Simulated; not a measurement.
**NaI: vertical ionisation energy**

How much energy removes an electron from NaI at fixed geometry? The cation is run at each level and the neutral's energy taken from earlier runs.

The runs use an electronic-structure code, Gaussian basis; unrestricted cation, the program's frozen cores in correlated methods.

Plan: UKS PBE-D4/def2-TZVPP; UKS r2SCAN-D4/def2-TZVPP; UKS PBE0-D4/def2-TZVPP; UKS B3LYP-D4/def2-TZVPP; UKS wB97X-V/def2-TZVPP; UKS wB97M-V/def2-TZVPP; UKS B2PLYP/def2-TZVPP; UHF-CCSD(T)/def2-TZVPP; UHF-CCSD(T)/def2-QZVPP; extrapolation to the limit; then −ε(HOMO) from the neutral's earlier runs with LDA (SPW92), PBE-D4, revPBE-D4, BLYP-D4, r2SCAN-D4, B97M-V, PBE0-D4, B3LYP-D4, r2SCANh-D4, r2SCAN0-D4, HSE06-D4, BHLYP-D4, CAM-B3LYP-D4, LC-ωPBE, ωB97X-V, ωB97M-V.

## (1) Structure used throughout

An earlier PBE0-D4 in a triple-zeta def2 set relaxation fixed the geometry. I takes the def2 core potential; no spin-orbit term is included.

2 atoms, charge 0, spin multiplicity 1.

Atoms are counted from 1 here; the program's logs count them from 0.

Bond lengths: Na1–I2 2.714 Å.

## (2) Cation, UKS PBE-D4/def2-TZVPP

in.yaml

```yaml
crystal:
  periodic: [false, false, false]
  atoms:
    - {symbol: Na, position_ang: [-0.000000, 0.000000, 0.044529]}
    - {symbol: I, position_ang: [0.000000, -0.000000, 2.758591]}
basis:
  gaussian: {orbitals: def2-TZVPP}
total_charge: 1
magnetization: {spin_polarized: true, initial_magnetization: 1}
hamiltonian: {xc: pbe, dispersion: d4}
```

On the command line:

```
dft run in.yaml --threads 2 --pin off --events-out ev --progress --plain --max-ram 32768MiB --backend cpu
```

Further steps of the session: Cation, UKS r2SCAN-D4/def2-TZVPP; Cation, UKS PBE0-D4/def2-TZVPP; Cation, UKS B3LYP-D4/def2-TZVPP; Cation, UKS wB97X-V/def2-TZVPP; Cation, UKS wB97M-V/def2-TZVPP; Cation, UKS B2PLYP (frozen core)/def2-TZVPP; Cation, UHF-CCSD(T)/def2-TZVPP; Cation, UHF-CCSD(T)/def2-QZVPP.

Q: Predict the results of all the runs planned. Wanted: ionisation energy, CCSD(T)/CBS; nearest functional by difference; nearest −ε(HOMO); −ε(HOMO) of PBE; T1 of the cation.

The runs gave:

| quantity | value |
| --- | --- |
| ionisation energy, CCSD(T)/CBS | 8.28 eV |
| nearest functional by difference | B3LYP-D4 (-0.01 eV) |
| nearest −ε(HOMO) | LC-ωPBE (+0.13 eV) |
| −ε(HOMO) of PBE | 4.91 eV |
| T1 of the cation | 0.006 |

**Reading.** Energy differences with functionals land within 0.16 eV of the reference. The PBE orbital energy is 3.4 eV too small: a semilocal HOMO is no ionisation energy. Among orbital estimates LC-ωPBE comes nearest. Hartree-Fock falls 1.09 eV short, as the neutral has more correlation energy than the cation. The cation may have settled in a state other than its lowest; no search over hole states beyond the program's own was made. Correlated methods include outer-core shells of I, Na, which these sets cover unevenly. With outer-core shells in play the reference is unsure by up to some tenths of an eV, so close misses can't be ranked.

**Sources of the measured values.**

The values below are for the diatomic molecule in the gas phase and come from reference works; they suit a general comparison better than a fine test.

The equilibrium bond length $R_e$ is $2.711\ \text{Å}$ [7]. The electric dipole moment is $9.236\ \mathrm{D}$ [5], also given as $9.24\ \mathrm{D}$ [4]. The nuclear quadrupole coupling of $^{127}\mathrm{I}$ has a magnitude of $259.87\ \mathrm{MHz}$ [8]; this is an old value, and later measurements differ from it slightly.

The dissociation energy $D_0$, counted from the vibrational ground state, is $3.00\ \mathrm{eV}$ [7]. Another compilation gives the bond energy as $297\ \mathrm{kJ\,mol^{-1}}$ [6], or about $3.1\ \mathrm{eV}$. Spin-orbit coupling in the free iodine atom lowers the dissociation limit by about $0.3\ \mathrm{eV}$, so a calculation without it gives too strong a bond. Zero-point motion matters far less, placing $D_0$ only about $0.02\ \mathrm{eV}$ below the well depth.

The first ionisation energy is listed as $7.64\ \mathrm{eV}$ [3]. An appearance potential of $8.7 \pm 0.3\ \mathrm{eV}$ for the parent ion $\mathrm{NaI^+}$, measured on the vapour [2], is an old result from linear extrapolation and lies about $1\ \mathrm{eV}$ above the photoionisation threshold; the lower value is therefore preferred. The electron affinity of the molecule is $0.865 \pm 0.01\ \mathrm{eV}$ [1].

Sources

[1] a printed reference work, on electron affinities of molecules and radicals
[2] a printed reference work, on appearance potentials of alkali halide vapours
[3] a printed reference work, on ionisation energies of gas-phase atoms and small molecules
[4] a printed reference work, on molecular shape, bond polarity and dipole moments
[5] a printed reference work, on electric dipole moments of small molecules
[6] a printed reference work, on melting points, boiling points and bond dissociation energies
[7] a printed reference work, on ionic bonding in alkali halide molecules
[8] a printed reference work, on nuclear quadrupole coupling in diatomic halides

Time and hardware: 28 of the runs behind this (inputs of 2 atoms) needed 0.4 to 22 s of wall time each (median 1.5 s), on 2 threads of AMD EPYC 7R13, plus one NVIDIA H100 GPU for 2 of the runs. Of these: revPBE-D4/def2-TZVPP single point, 0.6 s on 2 threads; BHLYP-D4/def2-TZVPP single point, 0.95 s on 2 threads; r2SCAN0-D4/def2-TZVPP single point, 1.4 s on 2 threads; B3LYP-D4/def2-TZVPP, 2.2 s on 2 threads; CCSD(T)/def2-QZVPP single point, 4.4 s on one NVIDIA H100 GPU, with 2 threads; CCSD(T)/def2-QZVPP, 22 s on one NVIDIA H100 GPU, with 2 threads. Each time covers all that its run computed. The hosts and some GPUs were shared with other jobs. The program was a development build.
